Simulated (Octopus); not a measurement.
# P2 (diphosphorus): a chain of runs, part 2 of 2

Octopus 16.4.

## Step 3: A calculation of the kind “unoccupied” at PBE (scalar, in the pseudopotentials, pseudodojo_pbe potentials, box margin 4.5 angstrom, extra states 8, grid spacing 0.21 angstrom, mix field default) (run 2)

Command:

```bash
OMP_NUM_THREADS=1 octopus > unocc.log
```

What it wrote:

```text
Version                : 16.4
************************** Calculation Mode **************************
Input: [CalculationMode = unocc]
Input: [SpinComponents = unpolarized]
******************************* Space ********************************
Octopus will run in 3 dimension(s).
Octopus will treat the system as periodic in 0 dimension(s).
Input: [AllElectronType = no]
Input: [PseudopotentialSet = pseudodojo_pbe]
Reading Coordinates from Coordinates block
****************************** Species *******************************
  Species 'P'
    type             : pseudopotential
    file format      : UPF2
    valence charge   : 5.0
    atomic number    :  15
    form on file     : kleinman-bylander
    lmax             : 2
    llocal           : -1
    projectors per l : 2
    total projectors : 6
    application form : kleinman-bylander
    orbitals         :  4
    bound orbitals   :  4
***************************** Symmetries *****************************
Symmetry elements : (i) (Cinf) (C2) 2*(sigma)
Symmetry group    : Dinfh
Input: [CurvMethod = curv_affine]
Input: [DerivativesStencil = stencil_star]
Input: [SmearingFunction = semiconducting]
Input: [SymmetrizeDensity = no]
******************************* States *******************************
Total electronic charge  =       10.000
Number of states         =       13
States block-size        =        4
************************** Parallelization ***************************
Info: Octopus will run in *serial*
******************************** Grid ********************************
Simulation Box:
  Type = minimum
  Radius  [A] =   4.500
Main mesh:
  Spacing [A] = ( 0.210, 0.210, 0.210)    volume/point [A^3] =      0.00926
  # inner mesh =      54059
  # total mesh =      81687
  Grid Cutoff [eV] =   852.676023    Grid Cutoff [Ry] =    62.670537
Input: [StatesPack = yes]
Input: [StatesOrthogonalization = cholesky_serial]
**************************** Theory Level ****************************
Input: [TheoryLevel = kohn_sham]
Exchange-correlation:
  Exchange
    Perdew, Burke & Ernzerhof (GGA)
  Correlation
    Perdew, Burke & Ernzerhof (GGA)
****************************** Hartree *******************************
Input: [DressedOrbitals = no]
The chosen Poisson solver is 'interpolating scaling functions'
Input: [FilterPotentials = filter_TS]
Info: Pseudopotential for P
  Radii for localized parts:
    local part     =  1.2 A
    non-local part =  1.3 A
    orbitals       =  5.1 A
Input: [RelativisticCorrection = non_relativistic]
Input: [DFTULevel = dft_u_none]
Input: [MagneticConstrain = 0]
****************** Approximate memory requirements *******************
Mesh
  global  :       0.6 MiB
  local   :       2.5 MiB
  total   :       3.1 MiB
States
  real    :       8.1 MiB (par_kpoints + par_states + par_domains)
  complex :      16.2 MiB (par_kpoints + par_states + par_domains)
Info: Generating external potential
      done.
Input: [InteractionTiming = timing_exact]
Info: Octopus initialization completed.
Info: Starting calculation mode.
      Block       1 contains       4 states:       1 -       4
      Block       2 contains       4 states:       5 -       8
      Block       3 contains       4 states:       9 -      12
      Block       4 contains       1 states:      13 -      13
**************************** Eigensolver *****************************
Input: [Eigensolver = cg]
Input: [Preconditioner = pre_filter]
Input: [PreconditionerFilterFactor = 0.5000]
Input: [SubspaceDiagonalization = standard]
Info: Unoccupied states restart information will be read from 'restart/gs'.
             Info: Reading states. 2026/12/08 at 22:06:07
************************** Reading states. ***************************
Only      5 files out of     13 could be read.
          Info: States reading done. 2026/12/08 at 22:06:07
Info: Ground-state restart information will be read from 'restart/gs'.
Info: SCF using real wavefunctions.
Input: [LCAOStart = lcao_states]
Input: [LCAOScaleFactor = 1.000]
Input: [LCAOMaximumOrbitalRadius = 10.58 A]
** Warning:
**   Cannot do LCAO for all states because there are not enough atomic orbitals.
**   Required: 13. Available: 8. 5 orbitals will be randomized.
Performing LCAO for states        6 and above
Info: Performing initial LCAO calculation with      8 orbitals.
Info: Getting Hamiltonian matrix elements.
Generating random wavefunctions for states        9 and above
Orthogonalizing wavefunctions.
Info: Unoccupied states restart information will be written to 'restart/gs'.
Info: Starting calculation of unoccupied states.
***************** Unoccupied states iteration #    1 *****************
Converged eigenvectors:      5
#  State  Eigenvalue [eV]  Occupation    Error
      1      -16.920455    2.000000   ( 2.5E-08)
      2      -11.593736    2.000000   ( 1.1E-08)
      3       -7.168913    2.000000   ( 8.6E-09)
      4       -7.085384    2.000000   ( 5.3E-09)
      5       -7.085384    2.000000   ( 5.3E-09)
      6       -3.380852    0.000000   ( 2.9E-02)
      7       -3.380830    0.000000   ( 2.9E-02)
      8        1.151538    0.000000   ( 1.7E-01)
      9        6.983416    0.000000   ( 1.4E+00)
     10       49.082134    0.000000   ( 2.6E+00)
     11       50.753588    0.000000   ( 2.6E+00)
     12       51.555480    0.000000   ( 2.6E+00)
     13       54.067668    0.000000   ( 2.7E+00)
          ^
***************** Unoccupied states iteration #    2 *****************
Converged eigenvectors:      5
#  State  Eigenvalue [eV]  Occupation    Error
      1      -16.920455    2.000000   ( 2.5E-08)
      2      -11.593736    2.000000   ( 1.1E-08)
      3       -7.168913    2.000000   ( 8.7E-09)
      4       -7.085384    2.000000   ( 5.3E-09)
      5       -7.085384    2.000000   ( 5.3E-09)
      6       -3.390718    0.000000   ( 5.3E-03)
      7       -3.390708    0.000000   ( 5.3E-03)
      8        0.565804    0.000000   ( 3.2E-02)
      9        1.300750    0.000000   ( 2.5E-01)
     10        6.287844    0.000000   ( 5.0E-01)
     11        6.874546    0.000000   ( 4.8E-01)
     12        8.368039    0.000000   ( 5.5E-01)
     13        9.371369    0.000000   ( 5.0E-01)
                          ^
[eigenvalue tables of the cycles between left out]
***************** Unoccupied states iteration #    3 *****************
Converged eigenvectors:      5
***************** Unoccupied states iteration #    4 *****************
Converged eigenvectors:      5
***************** Unoccupied states iteration #    5 *****************
Converged eigenvectors:      5
***************** Unoccupied states iteration #    6 *****************
Converged eigenvectors:      5
***************** Unoccupied states iteration #    7 *****************
Converged eigenvectors:      5
***************** Unoccupied states iteration #    8 *****************
Converged eigenvectors:      5
***************** Unoccupied states iteration #    9 *****************
Converged eigenvectors:      5
***************** Unoccupied states iteration #   10 *****************
Converged eigenvectors:      8
***************** Unoccupied states iteration #   11 *****************
Converged eigenvectors:      9
***************** Unoccupied states iteration #   12 *****************
Converged eigenvectors:      9
***************** Unoccupied states iteration #   13 *****************
Converged eigenvectors:      6
***************** Unoccupied states iteration #   14 *****************
Converged eigenvectors:      9
***************** Unoccupied states iteration #   15 *****************
Converged eigenvectors:      9
***************** Unoccupied states iteration #   16 *****************
Converged eigenvectors:      9
***************** Unoccupied states iteration #   17 *****************
Converged eigenvectors:      9
#  State  Eigenvalue [eV]  Occupation    Error
      1      -16.920455    2.000000   ( 2.5E-08)
      2      -11.593736    2.000000   ( 1.1E-08)
      3       -7.168913    2.000000   ( 8.6E-09)
      4       -7.085384    2.000000   ( 5.2E-09)
      5       -7.085384    2.000000   ( 5.2E-09)
      6       -3.391034    0.000000   ( 9.1E-08)
      7       -3.391034    0.000000   ( 5.2E-08)
      8        0.530665    0.000000   ( 3.0E-08)
      9        0.547549    0.000000   ( 2.6E-08)
     10        1.861451    0.000000   ( 3.7E-07)
     11        1.865404    0.000000   ( 7.8E-08)
     12        2.099623    0.000000   ( 5.0E-08)
     13        2.099624    0.000000   ( 5.4E-05)
                                    ^
***************** Unoccupied states iteration #   18 *****************
Converged eigenvectors:     12
#  State  Eigenvalue [eV]  Occupation    Error
      1      -16.920455    2.000000   ( 2.5E-08)
      2      -11.593736    2.000000   ( 1.1E-08)
      3       -7.168913    2.000000   ( 8.6E-09)
      4       -7.085384    2.000000   ( 5.2E-09)
      5       -7.085384    2.000000   ( 5.2E-09)
      6       -3.391034    0.000000   ( 9.7E-08)
      7       -3.391034    0.000000   ( 4.0E-08)
      8        0.530665    0.000000   ( 3.0E-08)
      9        0.547549    0.000000   ( 2.6E-08)
     10        1.861451    0.000000   ( 1.0E-07)
     11        1.865404    0.000000   ( 4.9E-08)
     12        2.099623    0.000000   ( 3.2E-08)
     13        2.099624    0.000000   ( 5.6E-05)
                                    ^
Octopus emitted 1 warning.
```

Run time: 8.7 s. Hardware: 1 thread of Arm Neoverse V1, shared host; peak memory 0.069 GiB.

## Step 4: The vertical excitations at TD-PBE (scalar, in the pseudopotentials, pseudodojo_pbe potentials, box margin 4.5 angstrom, extra states 8, grid spacing 0.21 angstrom, mix field default) (run 3)

Command:

```bash
OMP_NUM_THREADS=1 octopus > casida.log
```

What it wrote:

```text
Version                : 16.4
************************** Calculation Mode **************************
Input: [CalculationMode = casida]
Input: [SpinComponents = unpolarized]
******************************* Space ********************************
Octopus will run in 3 dimension(s).
Octopus will treat the system as periodic in 0 dimension(s).
Input: [AllElectronType = no]
Input: [PseudopotentialSet = pseudodojo_pbe]
Reading Coordinates from Coordinates block
****************************** Species *******************************
  Species 'P'
    type             : pseudopotential
    file format      : UPF2
    valence charge   : 5.0
    atomic number    :  15
    form on file     : kleinman-bylander
    lmax             : 2
    llocal           : -1
    projectors per l : 2
    total projectors : 6
    application form : kleinman-bylander
    orbitals         :  4
    bound orbitals   :  4
***************************** Symmetries *****************************
Symmetry elements : (i) (Cinf) (C2) 2*(sigma)
Symmetry group    : Dinfh
Input: [CurvMethod = curv_affine]
Input: [DerivativesStencil = stencil_star]
Input: [SmearingFunction = semiconducting]
Input: [SymmetrizeDensity = no]
******************************* States *******************************
Total electronic charge  =       10.000
Number of states         =       13
States block-size        =        4
************************** Parallelization ***************************
Info: Octopus will run in *serial*
******************************** Grid ********************************
Simulation Box:
  Type = minimum
  Radius  [A] =   4.500
Main mesh:
  Spacing [A] = ( 0.210, 0.210, 0.210)    volume/point [A^3] =      0.00926
  # inner mesh =      54059
  # total mesh =      81687
  Grid Cutoff [eV] =   852.676023    Grid Cutoff [Ry] =    62.670537
Input: [StatesPack = yes]
Input: [StatesOrthogonalization = cholesky_serial]
**************************** Theory Level ****************************
Input: [TheoryLevel = kohn_sham]
Exchange-correlation:
  Exchange
    Perdew, Burke & Ernzerhof (GGA)
  Correlation
    Perdew, Burke & Ernzerhof (GGA)
****************************** Hartree *******************************
Input: [DressedOrbitals = no]
The chosen Poisson solver is 'interpolating scaling functions'
Input: [FilterPotentials = filter_TS]
Info: Pseudopotential for P
  Radii for localized parts:
    local part     =  1.2 A
    non-local part =  1.3 A
    orbitals       =  5.1 A
Input: [RelativisticCorrection = non_relativistic]
Input: [DFTULevel = dft_u_none]
Input: [MagneticConstrain = 0]
****************** Approximate memory requirements *******************
Mesh
  global  :       0.6 MiB
  local   :       2.5 MiB
  total   :       3.1 MiB
States
  real    :       8.1 MiB (par_kpoints + par_states + par_domains)
  complex :      16.2 MiB (par_kpoints + par_states + par_domains)
Info: Generating external potential
      done.
Input: [InteractionTiming = timing_exact]
Info: Octopus initialization completed.
Info: Starting calculation mode.
Info: Starting Casida linear-response calculation.
Info: Ground-state restart information will be read from 'restart/gs'.
      Block       1 contains       4 states:       1 -       4
      Block       2 contains       4 states:       5 -       8
      Block       3 contains       4 states:       9 -      12
      Block       4 contains       1 states:      13 -      13
             Info: Reading states. 2026/12/08 at 22:06:15
          Info: States reading done. 2026/12/08 at 22:06:15
Info: States that form the basis: 1-13
Info: Found   5 occupied states.
Info: Found   8 unoccupied states.
Info: Setting up Hamiltonian.
Number of occupied-unoccupied pairs:        40
Info: Casida restart information will be written to 'restart/casida'.
Info: Casida restart information will be read from 'restart/casida'.
Info: Approximating resonance energies through KS eigenvalue differences
Info: Calculating matrix elements with the full Casida method
**************************** FATAL ERROR *****************************
*** Fatal Error (description follows)
*--------------------------------------------------------------------
* Only LDA functionals are authorized for now in XCKernel.
```

It took 2.1 s on 1 thread of Arm Neoverse V1, shared host; peak memory 0.069 GiB.

The job stopped with an error part of the way.

## Step 5: Results

The summary covers parts 1 to 2.

| quantity | value |
| --- | --- |
| run 1, PBE: total energy | -13.78635 Eh |
| run 1, PBE: dipole moment | 0.00 D |
| run 1, PBE: HOMO energy | -7.09 eV |
| run 1, PBE: largest force on an atom | 0.326 eV/Å |
| run 2, PBE: LUMO energy | -3.39 eV |
| run 2, PBE: HOMO–LUMO gap | 3.69 eV |
| run 3, TD-PBE | no result (stopped) |

**Reading.** The largest force (run 1, PBE) is 0.33 eV/Å: the shape isn't a stationary point for this species at this level. 1 of the 3 runs did not end normally.
